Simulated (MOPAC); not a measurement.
# C4H12Si (tetramethylsilane) at PM3

Aim: the adiabatic ionisation energy of C4H12Si (tetramethylsilane) at PM3, from 2 runs. 

The results are computed with MOPAC 23.2.5.

7 further runs of the same task are left out: 1 that didn't finish, 6 set aside as unsound or not needed.

**What is known from experiment.**

Tetramethylsilane, $\mathrm{Si(CH_3)_4}$: measured properties of the free molecule

Gas electron diffraction gives an Si–C bond length of $1.875\ \text{Å}$ [3], a compiled value. The compiled C–H bond dissociation enthalpy, for loss of H to form $\mathrm{(CH_3)_3SiCH_2}$, is $415.1 \pm 4.2\ \mathrm{kJ\,mol^{-1}}$ at $298\ \mathrm{K}$ [1]. Zero-point energy lowers it by some $30$–$40\ \mathrm{kJ\,mol^{-1}}$ relative to a difference of bare electronic energies, far more than the quoted uncertainty.

Photoelectron spectroscopy of the gas places the Si 2p level at a binding energy of $105.8\ \mathrm{eV}$ [4]. The geminal H–H coupling within a methyl group, from $^1\mathrm{H}$ NMR, is $^2J = -14.1\ \mathrm{Hz}$ [5]; it was probably measured in the liquid rather than the gas and, since the protons are equivalent, likely derived from an H–D coupling.

Photoionisation gives an appearance energy of $13.81 \pm 0.02\ \mathrm{eV}$ for $\mathrm{CH_5Si^+}$ formed with $\mathrm{C_2H_4}$ and $\mathrm{CH_3}$, approximately corrected for hot bands [2]. Because this fragmentation requires rearrangement, the figure is best treated as an upper limit to the reaction enthalpy.

Compiled activation energies for hydrogen abstraction come from Arrhenius fits to gas kinetics, and are not barrier heights on the potential surface. They are $7.2\ \mathrm{kcal\,mol^{-1}}$ for attack by $\mathrm{CF_3}$ and $11.4\ \mathrm{kcal\,mol^{-1}}$ for $\mathrm{C_2H_5}$ [6]. The value for $\mathrm{CH_3}$, $11.0\ \mathrm{kcal\,mol^{-1}}$, is an older determination, and others in the same compilation are lower, near $10\ \mathrm{kcal\,mol^{-1}}$ [6]; it is therefore doubtful.

Sources

[1] a printed reference work, on bond dissociation energies of polyatomic molecules
[2] a printed reference work, on ionization and appearance potentials of silicon compounds
[3] a printed reference work, on gas-phase molecular structures of organic and organometallic molecules
[4] a printed reference work, on core-level binding energies from photoelectron spectroscopy
[5] a printed reference work, on proton NMR spin systems and coupling constants
[6] a printed reference work, on gas-phase hydrogen abstraction by radicals from silanes

This is context; the session makes no direct comparison.

### Step 1. The structure to begin with

C4H12Si: 17 atoms, total charge 0, spin state singlet. As SMILES, `C[Si](C)(C)C`. All atoms were displaced at random from a relaxed shape. The run starts from this shape.

Bond lengths: C1–Si2 1.882 Å, Si2–C3 1.885 Å, Si2–C4 1.872 Å, Si2–C5 1.872 Å, C1–H6 1.088 Å, C1–H7 1.104 Å, C1–H8 1.092 Å, C3–H9 1.089 Å, C3–H10 1.095 Å, C3–H11 1.079 Å, C4–H12 1.093 Å, C4–H13 1.103 Å, C4–H14 1.093 Å, C5–H15 1.094 Å, C5–H16 1.059 Å, C5–H17 1.099 Å. Some angles: C1–Si2–C3 109.0°, C1–Si2–C4 109.9°, C1–Si2–C5 109.2°, C3–Si2–C4 110.0°, C3–Si2–C5 109.5°, C4–Si2–C5 109.2°, Si2–C1–H6 111.7°, Si2–C1–H7 111.7°, Si2–C1–H8 110.7°, Si2–C3–H9 110.3°.

### Step 2. A structure relaxation at PM3

calc.mop

```
DISP BONDS CYCLES=300 EF GNORM=0.05 PRECISE PM3 AUX(PRECISION=9) THREADS=1
C4H12Si

C     -0.371142 1     0.867819 1    -1.621184 1
Si     0.001830 1    -0.005371 1     0.003231 1
C      1.632598 1     0.643661 1     0.689742 1
C      0.116112 1    -1.852806 1    -0.279089 1
C     -1.372880 1     0.348010 1     1.223522 1
H     -0.438782 1     1.946243 1    -1.491133 1
H     -1.314191 1     0.510383 1    -2.070378 1
H      0.412459 1     0.668431 1    -2.355443 1
H      1.866514 1     0.153425 1     1.633292 1
H      1.592349 1     1.718701 1     0.893620 1
H      2.445671 1     0.459612 1     0.004649 1
H      0.345317 1    -2.380897 1     0.649510 1
H      0.933011 1    -2.070070 1    -0.987341 1
H     -0.809600 1    -2.256580 1    -0.695773 1
H     -2.329706 1    -0.033591 1     0.853675 1
H     -1.198871 1    -0.128316 1     2.153558 1
H     -1.482761 1     1.428831 1     1.392242 1
```

The run is started by

```sh
mopac calc.mop
```

calc.out:

```text
MOPAC v23.2.5
PM3 CALCULATION RESULTS
[...]
 *  GNORM      - EXIT WHEN GRADIENT NORM DROPS BELOW 0.050
[...]
           Empirical Formula: C4 H12 Si  =    17 atoms
      MOLECULAR POINT GROUP   :   C1
[...]
 CYCLE:     1 TIME:   0.000 TIME LEFT:  2.00D  GRAD.:    48.771 HEAT: -52.74106
[...]
 CYCLE:    36 TIME:   0.000 TIME LEFT:  2.00D  GRAD.:     0.035 HEAT: -53.75022
[...]
     SCF FIELD WAS ACHIEVED
[...]
                              SUM =        -53.75022 KCAL/MOL = FINAL HEAT OF FORMATION
          TOTAL ENERGY            =       -733.37305 EV
          ELECTRONIC ENERGY       =      -3031.37599 EV
          CORE-CORE REPULSION     =       2298.00294 EV
          COSMO AREA              =        146.26 SQUARE ANGSTROMS
          COSMO VOLUME            =        143.86 CUBIC ANGSTROMS
          GRADIENT NORM           =          0.03483          =       0.00845 PER ATOM
          IONIZATION POTENTIAL    =         10.417014 EV
          HOMO LUMO ENERGIES (EV) =        -10.417  1.060
          NO. OF FILLED LEVELS    =         16
          MOLECULAR WEIGHT        =         88.2243         POINT GROUP:  Td
[...]
                             CARTESIAN COORDINATES
   1    C       -0.369881180     0.867619228    -1.636044181
   2   Si        0.001489358     0.000282570     0.001358502
   3    C        1.636257482     0.643359143     0.697906180
   4    C        0.129122487    -1.862925328    -0.287396146
   5    C       -1.389409361     0.353346017     1.231001650
   6    H       -0.442972240     1.950458635    -1.500976314
   7    H       -1.315691071     0.519890506    -2.061031486
   8    H        0.416629800     0.675618542    -2.371339117
   9    H        1.880087792     0.155524104     1.645890682
  10    H        1.591019588     1.720936796     0.879280356
  11    H        2.461175279     0.456238200     0.004648844
  12    H        0.343401537    -2.392913200     0.644974692
  13    H        0.928137915    -2.098399083    -0.996085224
[...]
              NET ATOMIC CHARGES AND DIPOLE CONTRIBUTIONS
  ATOM NO.   TYPE          CHARGE      No. of ELECS.   s-Pop       p-Pop
    1          C          -0.271963        4.2720     1.15756     3.11440
    2         Si           0.435785        3.5642     1.04798     2.51624
    3          C          -0.271980        4.2720     1.15756     3.11442
    4          C          -0.271960        4.2720     1.15756     3.11440
    5          C          -0.271961        4.2720     1.15756     3.11440
    6          H           0.054341        0.9457     0.94566
    7          H           0.054337        0.9457     0.94566
    8          H           0.054334        0.9457     0.94567
    9          H           0.054339        0.9457     0.94566
   10          H           0.054342        0.9457     0.94566
   11          H           0.054342        0.9457     0.94566
   12          H           0.054345        0.9457     0.94565
[...]
 DIPOLE           X         Y         Z       TOTAL
 POINT-CHG.    -0.000    -0.000     0.000     0.000
 HYBRID         0.000     0.000    -0.000     0.000
 SUM           -0.000    -0.000    -0.000     0.000
[...]
 * JOB ENDED NORMALLY *
[...]
```

Run time: 0.18 s. Hardware: 1 thread of Arm Neoverse N1, shared host.

The path in brief:

```csv
step,energy from the first frame kept (eV),largest force (eV/Å)
0,0.0000,1.3238
2,-0.0265,0.5324
4,-0.0397,0.2793
6,-0.0418,0.1664
8,-0.0427,0.1111
10,-0.0434,0.0521
12,-0.0436,0.0355
14,-0.0437,0.0134
16,-0.0437,0.0097
18,-0.0437,0.0064
20,-0.0437,0.0068
22,-0.0437,0.0040
24,-0.0438,0.0040
26,-0.0438,0.0024
28,-0.0438,0.0011
30,-0.0438,0.0012
32,-0.0438,0.0014
34,-0.0438,0.0011
35,-0.0438,0.0005
```

After the run. Bond lengths: C1–Si2 1.890 Å, Si2–C3 1.890 Å, Si2–C4 1.890 Å, Si2–C5 1.890 Å, C1–H6 1.094 Å, C1–H7 1.094 Å, C1–H8 1.094 Å, C3–H9 1.094 Å, C3–H10 1.094 Å, C3–H11 1.094 Å, C4–H12 1.094 Å, C4–H13 1.094 Å, C4–H14 1.094 Å, C5–H15 1.094 Å, C5–H16 1.094 Å, C5–H17 1.094 Å. Some angles: C1–Si2–C3 109.5°, C1–Si2–C4 109.5°, C1–Si2–C5 109.5°, C3–Si2–C4 109.5°, C3–Si2–C5 109.5°, C4–Si2–C5 109.5°, Si2–C1–H6 111.1°, Si2–C1–H7 111.1°, Si2–C1–H8 111.1°, Si2–C3–H9 111.1°.

### Step 3. The doublet cation: a structure relaxation at PM3

c4h12si.mop

```
PM3 UHF DISP GNORM=0.05 CHARGE=1 CYCLES=300 THREADS=1 AUX(PRECISION=6)
C4H12Si

C     -0.369881 1     0.867619 1    -1.636044 1
Si     0.001489 1     0.000283 1     0.001359 1
C      1.636257 1     0.643359 1     0.697906 1
C      0.129122 1    -1.862925 1    -0.287396 1
C     -1.389409 1     0.353346 1     1.231002 1
H     -0.442972 1     1.950459 1    -1.500976 1
H     -1.315691 1     0.519891 1    -2.061031 1
H      0.416630 1     0.675619 1    -2.371339 1
H      1.880088 1     0.155524 1     1.645891 1
H      1.591020 1     1.720937 1     0.879280 1
H      2.461175 1     0.456238 1     0.004649 1
H      0.343402 1    -2.392913 1     0.644975 1
H      0.928138 1    -2.098399 1    -0.996085 1
H     -0.804458 1    -2.263996 1    -0.691983 1
H     -2.348736 1    -0.016851 1     0.858474 1
H     -1.196774 1    -0.129008 1     2.193467 1
H     -1.493450 1     1.427073 1     1.411014 1
```

The run is started by

```sh
mopac c4h12si.mop
```

c4h12si.out, shortened:

```text
MOPAC v23.2.5
PM3 CALCULATION RESULTS
[...]
 *  GNORM      - EXIT WHEN GRADIENT NORM DROPS BELOW 0.050
[...]
           Empirical Formula: C4 H12 Si  =    17 atoms
      MOLECULAR POINT GROUP   :   Td
[...]
 CYCLE:     1 TIME:   0.023 TIME LEFT:  2.00D  GRAD.:   143.130 HEAT:  179.9412
[...]
 CYCLE:    48 TIME:   0.008 TIME LEFT:  2.00D  GRAD.:     0.049 HEAT:  155.4412
[...]
     SCF FIELD WAS ACHIEVED
[...]
                              SUM =        155.44123 KCAL/MOL = FINAL HEAT OF FORMATION
          TOTAL ENERGY            =       -724.30165 EV
          ELECTRONIC ENERGY       =      -3005.48772 EV
          CORE-CORE REPULSION     =       2281.18608 EV
          COSMO AREA              =        147.88 SQUARE ANGSTROMS
          COSMO VOLUME            =        146.90 CUBIC ANGSTROMS
          GRADIENT NORM           =          0.04863          =       0.01179 PER ATOM
          IONIZATION POTENTIAL    =         15.184235 EV
          ALPHA SOMO LUMO (EV)    =        -15.184 -5.691
          BETA  SOMO LUMO (EV)    =        -15.567 -7.418
          NO. OF ALPHA ELECTRONS  =         16
          NO. OF BETA  ELECTRONS  =         15
          MOLECULAR WEIGHT        =         88.2243         POINT GROUP:  C1
[...]
                             CARTESIAN COORDINATES
[...]
              NET ATOMIC CHARGES AND DIPOLE CONTRIBUTIONS
  ATOM NO.   TYPE          CHARGE      No. of ELECS.   s-Pop       p-Pop
    1          C          -0.333974        4.3340     1.16237     3.17160
    2         Si           0.958730        3.0413     1.05343     1.98784
    3          C          -0.069372        4.0694     1.21016     2.85922
    4          C          -0.333973        4.3340     1.16237     3.17160
    5          C          -0.333996        4.3340     1.16237     3.17163
    6          H           0.090211        0.9098     0.90979
    7          H           0.104468        0.8955     0.89553
    8          H           0.090240        0.9098     0.90976
    9          H           0.085948        0.9141     0.91405
   10          H           0.085986        0.9140     0.91401
   11          H           0.085923        0.9141     0.91408
   12          H           0.090219        0.9098     0.90978
[...]
                    (S**2)  =    0.763399
[...]
 * JOB ENDED NORMALLY *
[...]
```

Run time: 0.28 s. Hardware: 1 thread of Arm Neoverse N1, shared host.

Step by step:

```csv
step,energy from the first frame kept (eV),largest force (eV/Å)
0,0.0000,4.4172
2,-0.8182,1.6587
4,-0.9488,0.4527
6,-0.9673,0.7671
8,-0.9863,0.1940
10,-1.0012,0.2464
12,-1.0281,0.4928
14,-1.0397,0.1769
16,-1.0448,0.1511
18,-1.0531,0.1661
20,-1.0593,0.1165
22,-1.0617,0.0545
24,-1.0621,0.0161
26,-1.0621,0.0088
28,-1.0622,0.0065
30,-1.0622,0.0092
32,-1.0623,0.0083
34,-1.0623,0.0067
36,-1.0623,0.0039
38,-1.0624,0.0043
40,-1.0624,0.0045
42,-1.0624,0.0062
44,-1.0624,0.0027
46,-1.0624,0.0011
47,-1.0624,0.0009
```

After the run. Bond lengths: C1–Si2 1.822 Å, Si2–C4 1.822 Å, Si2–C5 1.822 Å, C1–H6 1.097 Å, C1–H7 1.105 Å, C1–H8 1.097 Å, C3–H9 1.080 Å, C3–H10 1.080 Å, C3–H11 1.080 Å, C4–H12 1.097 Å, C4–H13 1.097 Å, C4–H14 1.105 Å, C5–H15 1.105 Å, C5–H16 1.097 Å, C5–H17 1.097 Å. Some angles: C1–Si2–C4 118.6°, C1–Si2–C5 118.6°, C4–Si2–C5 118.6°, Si2–C1–H6 113.8°, Si2–C1–H7 108.8°, Si2–C1–H8 113.8°, Si2–C4–H12 113.8°, Si2–C4–H13 113.8°, Si2–C4–H14 108.8°, Si2–C5–H15 108.8°. A long bond or contact: Si2–C3 2.383 Å.

### Step 4. What came out

At PM3:

| quantity | value |
| --- | --- |
| run 1, PM3: total energy at the end | -26.95096 Eh |
| run 1, PM3: dipole moment | 0.00 D |
| run 1, PM3: HOMO energy | -10.42 eV |
| run 1, PM3: LUMO energy | 1.06 eV |
| run 1, PM3: HOMO–LUMO gap | 11.48 eV |
| run 1, PM3: heat of formation | -53.8 kcal/mol |
| doublet cation: total energy at the end | -26.61759 Eh |
| doublet cation: HOMO energy (over α and β) | -15.18 eV |
| doublet cation: LUMO energy (over α and β) | -7.42 eV |
| doublet cation: heat of formation | 155.4 kcal/mol |
| doublet cation: ⟨S²⟩ | 0.763 |
| adiabatic ionisation energy (to the doublet cation, no zero-point term) | 9.071 eV |

In words: The adiabatic ionisation energy (to the doublet cation, no zero-point term) is 9.07 eV (875 kJ/mol). The optimisation (run 1, PM3) took 35 steps and changed the energy by -0.044 eV. The optimisation (doublet cation) took 47 steps and changed the energy by -1.062 eV.
